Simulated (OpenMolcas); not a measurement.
# One shape, several levels: doublet NClO+

Aim: a comparison of 6 runs (U-r2SCAN/STO-3G, UM06-2X/STO-3G, UPBE/STO-3G, UPBE0/STO-3G, USVWN5/STO-3G, ROMP2/STO-3G) of doublet NClO+. 

The results are computed with OpenMolcas 26.06.

2 further runs of the same task are left out: 1 for a known fault of the program, 1 set aside as unsound or not needed.

**What is known from experiment.**

Nitrosyl chloride is a bent triatomic molecule in which nitrogen is the central atom, bonded to oxygen and to chlorine. The properties below refer to the gas and are compiled values from reference works.

The Cl–N–O angle is 113.3° in the r0 structure, which is an effective geometry for the ground vibrational level [6]. The rotational constants of that level are A0 = 2.849 cm⁻¹, B0 = 0.191 cm⁻¹ and C0 = 0.179 cm⁻¹ [6]. Since B0 and C0 differ by only 0.012 cm⁻¹ while A0 is some fifteen times larger, the molecule is a near-prolate asymmetric top. Its total dipole moment is 1.9 D [5], and its first ionisation energy is 10.87 ± 0.01 eV [4].

The enthalpy of formation of the gas from the elements is 51.71 kJ/mol at 298.15 K [1]; a second work lists the standard value as 51.7 kJ/mol [3]. For the ideal gas at 0 K it is 12.83 ± 0.2 kcal/mol [2], or about 54 kJ/mol. The difference of about 2 kJ/mol between the two temperatures is in line with the heat contents involved, as the elements together take up slightly more heat on warming than the compound does. Zero-point motion makes the 0 K enthalpy higher, by roughly 0.7 kcal/mol, than the static energy difference between the molecule and its elements.

Sources

[1] a printed reference work, on standard thermodynamic data of inorganic substances
[2] a printed reference work, on enthalpies of formation of small gas molecules
[3] a printed reference work, on standard thermodynamic properties of inorganic substances
[4] a printed reference work, on gas-phase ionization energies and ion thermochemistry of chlorine compounds
[5] a printed reference work, on dielectric and surface properties of inorganic substances
[6] a printed reference work, on rotational constants and geometry of small molecules

The runs below aren't set against these values.

### 1 The system as given

NClO+: 3 atoms, total charge +1, spin state doublet. As SMILES of the parent species, `O=NCl`. The coordinates come from a GFN2-xTB relaxation. That shape belongs to the parent species and isn't relaxed for this state.

Bond lengths: O1–N2 1.163 Å, N2–Cl3 1.793 Å. Angles: O1–N2–Cl3 115.6°.

### 2 The energy at U-r2SCAN/STO-3G (run 1)

The input, mol.input:

```
>>> EXPORT MOLCAS_PRINT=2
&gateway
baslib = $CurrDir
coord
3
angstrom
O        0.995450      -0.326040       0.512650
N        0.005860      -0.551390      -0.056070
Cl      -1.001310       0.877440      -0.456580
basis = STO-3G
group = NoSym
&seward
gridinput
Grid=UltraFine
End of Grid
&scf
uhf
charge = 1
spin = 2
ksdft = 2
1.0 MGGA_X_R2SCAN
1.0 MGGA_C_R2SCAN
thresholds = 1e-10 1e-07 1e-07 1e-05
prorbitals = 1 1
```

The basis set STO-3G is read from a file made from the Basis Set Exchange's data (not shown).

On the command line:

```console
$ export MOLCAS_MEM=1860
$ pymolcas mol.input > mol.log
```

The log of the run:

```text
--- Start Module: gateway ---
[...]
--- Stop Module: gateway /rc=_RC_ALL_IS_WELL_ ---
--- Start Module: seward ---
[...]
      Basis functions           19
--- Stop Module: seward /rc=_RC_ALL_IS_WELL_ ---
--- Start Module: scf ---
[...]
       Convergence after  21 Iterations
[...]
::    Total KS-DFT energy                            -582.9158458729
[...]
      Total spin, S                                     0.5035974197
[...]
      Total electronic charge=   31.000000
      Total            charge=    1.000000
[...]
      Dipole Moment (debye):
      Origin of the operator (angstrom)=   -0.2926    0.2732   -0.1316
                   X=  1.1230E+00               Y= -8.1313E-01               Z=  5.3044E-01           Total=  1.4845E+00
      Center of Charge (angstrom)
[...]
--- Stop Module: scf /rc=_RC_ALL_IS_WELL_ ---
[...]
```

Wall time 8.1 s (1 thread of Arm Neoverse V1, shared host); peak memory 0.37 GiB.

### 3 A single-point energy at UM06-2X/STO-3G (run 2)

The input, mol.input:

```
&gateway
baslib
$CurrDir
coord
3
angstrom
O        0.995450      -0.326040       0.512650
N        0.005860      -0.551390      -0.056070
Cl      -1.001310       0.877440      -0.456580
basis
STO-3G
group
NoSym
&seward
gridinput
Grid=UltraFine
End of Grid
&scf
uhf
charge
1
spin
2
ksdft
M062X
thresholds
1e-10 1e-07 1e-07 1e-05
prorbitals
1 1
```

The basis set STO-3G is read from a file made from the Basis Set Exchange's data (not shown).

On the command line:

```console
$ export MOLCAS_MEM=1860
$ pymolcas mol.input > mol.log
```

The log of the run:

```text
--- Start Module: gateway ---
[...]
--- Stop Module: gateway /rc=_RC_ALL_IS_WELL_ ---
--- Start Module: seward ---
[...]
      Basis functions           19
--- Stop Module: seward /rc=_RC_ALL_IS_WELL_ ---
--- Start Module: scf ---
[...]
       Convergence after  23 Iterations
[...]
::    Total KS-DFT energy                            -582.9583185615
[...]
      Total spin, S                                     0.5070830603
[...]
      Total electronic charge=   31.000000
      Total            charge=    1.000000
[...]
      Dipole Moment (debye):
      Origin of the operator (angstrom)=   -0.2926    0.2732   -0.1316
                   X=  1.3021E+00               Y= -9.9743E-01               Z=  6.0917E-01           Total=  1.7497E+00
      Center of Charge (angstrom)
[...]
--- Stop Module: scf /rc=_RC_ALL_IS_WELL_ ---
[...]
```

Run time: 8.7 s. Hardware: 1 thread of Arm Neoverse V1, shared host; peak memory 0.37 GiB.

Runs 3 to 4 aren't shown in full; the table further down has their settings and results.

### 4 The energy at USVWN5/STO-3G (run 5)

The input, mol.inp:

```
&GATEWAY
 BasLib=$CurrDir
 Coord
 3
 angstrom
 O        0.995450      -0.326040       0.512650
 N        0.005860      -0.551390      -0.056070
 Cl      -1.001310       0.877440      -0.456580
 Basis=STO-3G
 Group=NoSym

&SEWARD
 GridInput
 Grid=UltraFine
 End of Grid

&SCF
 UHF
 Charge=1
 Spin=2
 KSDFT=SVWN5
 Thresholds=1e-10 1e-07 1e-07 1e-05
 PrOrbitals=1 1
```

The basis set STO-3G is read from a file made from the Basis Set Exchange's data (not shown).

On the command line:

```console
$ export MOLCAS_MEM=1860
$ pymolcas mol.inp > mol.log
```

The log of the run:

```text
--- Start Module: gateway ---
[...]
--- Stop Module: gateway /rc=_RC_ALL_IS_WELL_ ---
--- Start Module: seward ---
[...]
      Basis functions           19
--- Stop Module: seward /rc=_RC_ALL_IS_WELL_ ---
--- Start Module: scf ---
[...]
       Convergence after  19 Iterations
[...]
::    Total KS-DFT energy                            -580.4678290729
[...]
      Total spin, S                                     0.5009230760
[...]
      Total electronic charge=   31.000000
      Total            charge=    1.000000
[...]
      Dipole Moment (debye):
      Origin of the operator (angstrom)=   -0.2926    0.2732   -0.1316
                   X=  1.0908E+00               Y= -7.6545E-01               Z=  5.1788E-01           Total=  1.4297E+00
      Center of Charge (angstrom)
[...]
--- Stop Module: scf /rc=_RC_ALL_IS_WELL_ ---
[...]
```

Wall time 5.1 s (1 thread of Arm Neoverse V1, shared host); peak memory 0.37 GiB.

### 5 A single-point energy at ROMP2/STO-3G (run 6)

The input, mol.inp:

```
>>> EXPORT MOLCAS_PRINT=2
&GATEWAY
BasLib=$CurrDir
Coord
3
angstrom
O        0.995450      -0.326040       0.512650
N        0.005860      -0.551390      -0.056070
Cl      -1.001310       0.877440      -0.456580
Basis=STO-3G
Group=NoSym
&SEWARD
&SCF
UHF
Charge=1
Spin=2
Thresholds=1e-10 1e-07 1e-07 1e-05
PrOrbitals=1 1
&RASSCF
FileOrb=$Project.UnaOrb
Spin=2
Nactel=1 0 0
Inactive=15
Ras2=1
OutOrbitals=Canonical
OrbListing=Nothing
&CASPT2
IPEA=0.0
Frozen=7
```

The basis set STO-3G is read from a file made from the Basis Set Exchange's data (not shown).

On the command line:

```console
$ export MOLCAS_MEM=1860
$ pymolcas mol.inp > mol.log
```

The log of the run:

```text
--- Start Module: gateway ---
[...]
--- Stop Module: gateway /rc=_RC_ALL_IS_WELL_ ---
[...]
      Basis functions           19
[...]
       Convergence after  41 Iterations
[...]
::    Total SCF energy                               -581.7406504564
[...]
      Total spin, S                                     0.6421069747
[...]
--- Start Module: rasscf ---
[...]
      Number of active orbitals                  1
[...]
      Spin quantum number                      0.5
[...]
      Active orbitals                            1
[...]
      Number of CSFs                             1
[...]
      Number of root(s) required                 1
[...]
      Convergence after 15 iterations
[...]
      printout of CI-coefficients larger than  0.05 for root  1
      energy=    -581.726750
      conf/sym  1     Coeff  Weight
             1  u   1.00000 1.00000
      Natural orbitals and occupation numbers for root  1
      sym 1:   1.000000
      ************************************************************************************************************************
      *                                                    Final results                                                     *
[...]
::    RASSCF root number  1 Total energy:   -581.72675011
[...]
      Total electronic charge=   31.000000
      Total            charge=    1.000000
[...]
      Dipole Moment (debye):
      Origin of the operator (angstrom)=   -0.2926    0.2732   -0.1316
                   X=  1.2848E+00               Y= -8.2559E-01               Z=  6.1811E-01           Total=  1.6475E+00
      Center of Charge (angstrom)
[...]
--- Stop Module: rasscf /rc=_RC_ALL_IS_WELL_ ---
--- Start Module: caspt2 ---
[...]
      E2 (Variational):          -0.1720170149
      Total energy:            -581.8987671234
[...]
      Reference weight:           0.90703
[...]
::    CASPT2 Root  1     Total energy:   -581.89876712
[...]
```

Wall time 3.3 s (1 thread of Arm Neoverse V1, shared host); peak memory 0.37 GiB.

### 6 The series

```tsv
run	level	integration grid	frozen core orbitals	energy (Eh)	HOMO energy (eV)	LUMO energy (eV)	⟨S²⟩	wall time
1	U-r2SCAN/STO-3G	UltraFine	–	-582.915846	-16.02	-14.70	0.757	8.1 s
2	UM06-2X/STO-3G	UltraFine	–	-582.958319	-18.37	-12.59	0.764	8.7 s
3	UPBE/STO-3G	UltraFine	–	-582.643241	-15.70	-14.75	0.754	6.9 s
4	UPBE0/STO-3G	UltraFine	–	-582.701431	-17.14	-13.66	0.764	6.3 s
5	USVWN5/STO-3G	UltraFine	–	-580.467829	-15.70	-14.87	0.752	5.1 s
6	ROMP2/STO-3G	–	7	-581.898767	–	–	–	3.3 s
```

### 7 What came out

```
           quantity          value
run 6: total energy  -581.89877 Eh
```

**Reading.** Totals of different functionals can't be ranked against each other. In runs 1, 2, 3, 4, 5, 6 the basis is minimal, so the values are rough. All runs together took 39 s, the longest 8.7 s.
